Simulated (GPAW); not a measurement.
# GeO (SMILES [O]=[Ge]): a first try and a second

Aim: energy and one-electron properties of GeO at PBE/real-space grid (scalar-relativistic datasets).

The calculation is run with GPAW 26.7.0.

4 further runs of the same task are left out: 1 for a known fault of the program, 2 that didn't finish, 1 set aside as unsound or not needed.

**What is known from experiment.**

Germanium monoxide is a closed-shell diatomic with ten valence electrons, isovalent with CO and SiO, and it has a short, strong and polar multiple bond.

The equilibrium Ge–O distance in the X ¹Σ⁺ ground state, compiled from spectroscopy, is 1.625 Å [2]. Two other reference works give 1.651 Å [3] and 1.650 Å [4] for the gaseous molecule. These are old values, too long by about 0.03 Å, and the shorter distance is the one to set beside a computed equilibrium geometry.

The harmonic wavenumber ωₑ of the ground state is 986.49 cm⁻¹, also a compiled spectroscopic value [2]. The observed stretching fundamental of ⁷⁴Ge¹⁶O in an inert gas matrix is 973 cm⁻¹ [5]. The two are different quantities: anharmonicity lowers the fundamental by roughly 9 cm⁻¹, and the matrix can shift it further. A harmonic calculation therefore belongs beside ωₑ.

For the strength of the bond, reference works give 669 kJ/mol [6] and, in an older compilation, a dissociation energy of 6.89 eV [7]; on a common scale they differ by about 4 kJ/mol. Both are somewhat higher than the later accepted value of roughly 660 kJ/mol. The polarity of the bond appears in a total dipole moment of 3.282 D for the gaseous molecule [1].

The compiled standard entropy of the gas, 219.91 J/(mol K) [8], is an old value, lower than later tables by about 4 J/(mol K).

Sources

[1] a printed reference work, on electric dipole moments of small molecules
[2] a printed reference work, on spectroscopic constants of ground-state diatomic molecules
[3] a printed reference work, on bond energies and lengths of gaseous monoxides
[4] a printed reference work, on bond properties of heteronuclear diatomic molecules
[5] a printed reference work, on vibrational frequencies of diatomic molecules and radicals
[6] a printed reference work, on melting points, boiling points and bond dissociation energies
[7] a printed reference work, on electron affinities and diatomic molecule dissociation energies
[8] a printed reference work, on germanium electrode potentials and thermodynamic data

This is context; the session makes no direct comparison.

## Step 1: The structure to begin with

GeO has 2 atoms, charge 0, and is taken as a singlet. SMILES: `[O]=[Ge]`. The shape comes from GFN2-xTB, which is rough for such elements, and wasn't checked as a minimum.

Bond lengths: O1–Ge2 1.577 Å.

## Step 2: Try one

The input, sp.py:

```python
import numpy as np
from ase import Atoms
from ase.units import Debye
from gpaw import GPAW

# Geometry
atoms = Atoms(["O", "Ge"],
    positions=[[  0.000000,   0.000000,   0.000000],
               [  0.000000,   0.000000,   0.472947]])
atoms.center(vacuum=4.5)

# Calculator
gpaw_calc = GPAW(mode="fd", h=0.2, xc="PBE", maxiter=84, txt="-")
atoms.calc = gpaw_calc

energy = atoms.get_potential_energy()
print(f"Energy                  {energy:.5f} eV")
forces = atoms.get_forces()
print("Forces (eV/Ang)")
for symbol, f in zip(atoms.symbols, forces):
    print(f'{symbol:2} {f[0]:9.4f} {f[1]:9.4f} {f[2]:9.4f}')
dipole = atoms.get_dipole_moment() / Debye
print(f"Dipole = {np.linalg.norm(dipole):.3f} D")
homo, lumo = gpaw_calc.get_homo_lumo()
print(f"HOMO = {homo:.3f} eV")
print(f"LUMO                    {lumo:.3f} eV")
print(f"Gap = {lumo - homo:.3f} eV")
```

The run is started by

```console
$ python sp.py
```

Output:

```text
[...]
Number of symmetries: 8
[...]
  Number of IBZ points: 1
[...]
Spin-components: 1 (collinear spins)
Bands:           8
[...]
  Valence electrons: 10.0
[...]
  Grid points: [44 44 48]
  Charge: 0.0  # |e|
[...]
    cutoffs:
[...]
occupation numbers:
  # Zero width
[...]
xc functional:
  name: PBE with 2 nearest neighbor stencil
[...]
|iter     |     time |      energy | eigst |  dens |
[...]
|iter:   1| 00:00:01 |  312.846373 | +2.09 |       |
[...]
|iter:  17| 00:00:06 |  351.551838c| -7.46c| -5.43c|
Converged in 17 steps
[...]
Energy contributions relative to reference atoms: (reference = -59138.490154)
Energy contributions:
  Kinetic:         951.219829
  Coulomb:        -595.898861
  Zero:             77.681410
  External:          0.000000
  Xc:              -81.450540
  Entropy:           0.000000
  Spinorbit:         0.000000
  ----------------------------
  Free energy:     351.551838
  Extrapolated:    351.551838
dipole moment: (0.000000, 0.000000, -0.129937)  # |e|*Ang
Fermi level: -2.264
Eigenvalues  # (at kpt = [0.000, 0.000, 0.000])
| band index |      eig [eV] | occ [0-2] |
|------------|---------------|-----------|
|          0 |       -35.122 |     2.000 |
|          1 |       -17.266 |     2.000 |
|          2 |       -17.266 |     2.000 |
|          3 |       -14.008 |     2.000 |
|          4 |        -2.912 |     2.000 |
|          5 |        -1.616 |     0.000 |
|          6 |        -1.616 |     0.000 |
|          7 |        -0.302 |     0.000 |
Gap: 1.296 eV
Transition (v -> c):
[...]
Forces (eV/Ang)
O     0.0000    0.0000 -980.2923
Ge    0.0000    0.0000  981.4923
Dipole = 0.624 D
HOMO = -2.912 eV
LUMO                    -1.616 eV
Gap = 1.296 eV
```

Wall time 6.3 s (1 thread of Arm Neoverse V2, shared host); peak memory 0.26 GiB.

## Step 3: Reading the log

The program ended normally, but the settings are unsound, so its numbers aren't properties of the molecule.

What is wrong: two atoms lie on top of or far too near each other. As the program read them, the closest atoms are 0.47 Å apart, against 1.58 Å in the sound input.

## Step 4: The mended input

The input, gs.sdf:

```

     RDKit          3D

  2  1  0  0  0  0  0  0  0  0999 V2000
    0.0000    0.0000    0.0000 O   0  0  0  0  0  0  0  0  0  0  0  0
    0.0000    0.0000    1.5765 Ge  0  0  0  0  0  3  0  0  0  0  0  0
  2  1  3  0
M  CHG  2   1   1   2  -1
M  END
$$$$
```

The input, run.py:

```python
import numpy as np
from ase.io import read
from ase.units import Debye
from gpaw import GPAW

atoms = read('gs.sdf')
atoms.center(vacuum=4.5)

dft = GPAW(mode='fd', h=0.2, xc='PBE', maxiter=100, txt='-')
atoms.calc = dft

energy = atoms.get_potential_energy()
print(f'Energy: {energy:.5f} eV')
forces = atoms.get_forces()
print('Forces (eV/Ang)')
for symbol, f in zip(atoms.symbols, forces):
    print(f'{symbol:2} {f[0]:9.4f} {f[1]:9.4f} {f[2]:9.4f}')
dipole = atoms.get_dipole_moment() / Debye
print(f'Dipole = {np.linalg.norm(dipole):.3f} D')
homo, lumo = dft.get_homo_lumo()
print(f'HOMO: {homo:.3f} eV')
print(f'LUMO                    {lumo:.3f} eV')
print(f'Gap                     {lumo - homo:.3f} eV')
```

The run is started by

```console
$ python3 run.py
```

Output:

```text
[...]
Number of symmetries: 8
[...]
  Number of IBZ points: 1
[...]
Spin-components: 1 (collinear spins)
Bands:           8
[...]
  Valence electrons: 10.0
[...]
  Grid points: [44 44 52]
  Charge: 0.0  # |e|
[...]
    cutoffs:
[...]
occupation numbers:
  # Zero width
[...]
xc functional:
  name: PBE with 2 nearest neighbor stencil
[...]
|iter     |     time |      energy | eigst |  dens |
[...]
|iter:   1| 00:00:01 |  -13.134741 | +0.80 |       |
[...]
|iter:  14| 00:00:05 |  -10.090833c| -7.44c| -5.34c|
Converged in 14 steps
[...]
Energy contributions relative to reference atoms: (reference = -59138.490154)
Energy contributions:
  Kinetic:          33.249884
  Coulomb:         -33.354520
  Zero:              0.665876
  External:          0.000000
  Xc:              -10.652073
  Entropy:           0.000000
  Spinorbit:         0.000000
  ----------------------------
  Free energy:     -10.090833
  Extrapolated:    -10.090833
dipole moment: (-0.000000, -0.000000, 0.640870)  # |e|*Ang
Fermi level: -4.926
Eigenvalues  # (at kpt = [0.000, 0.000, 0.000])
| band index |      eig [eV] | occ [0-2] |
|------------|---------------|-----------|
|          0 |       -23.121 |     2.000 |
|          1 |       -11.441 |     2.000 |
|          2 |        -7.782 |     2.000 |
|          3 |        -7.782 |     2.000 |
|          4 |        -7.177 |     2.000 |
|          5 |        -2.674 |     0.000 |
|          6 |        -2.674 |     0.000 |
|          7 |         0.128 |     0.000 |
Gap: 4.504 eV
Transition (v -> c):
[...]
Forces (eV/Ang)
O    -0.0000    0.0000   -5.3578
Ge    0.0000    0.0000    5.2948
Dipole = 3.078 D
HOMO: -7.177 eV
LUMO                    -2.674 eV
Gap                     4.504 eV
```

It took 5.8 s on 1 thread of Arm Neoverse V2, shared host; peak memory 0.28 GiB.

## Step 5: What came out

At PBE/real-space grid (scalar-relativistic datasets):

| quantity | value |
| --- | --- |
| energy as printed (from the program's reference atoms) | -10.0908 eV |
| dipole moment | 3.08 D |
| HOMO energy | -7.18 eV |
| LUMO energy | -2.67 eV |
| HOMO–LUMO gap | 4.50 eV |

**Reading.** The first attempt's energy was +361.643 eV off this one.
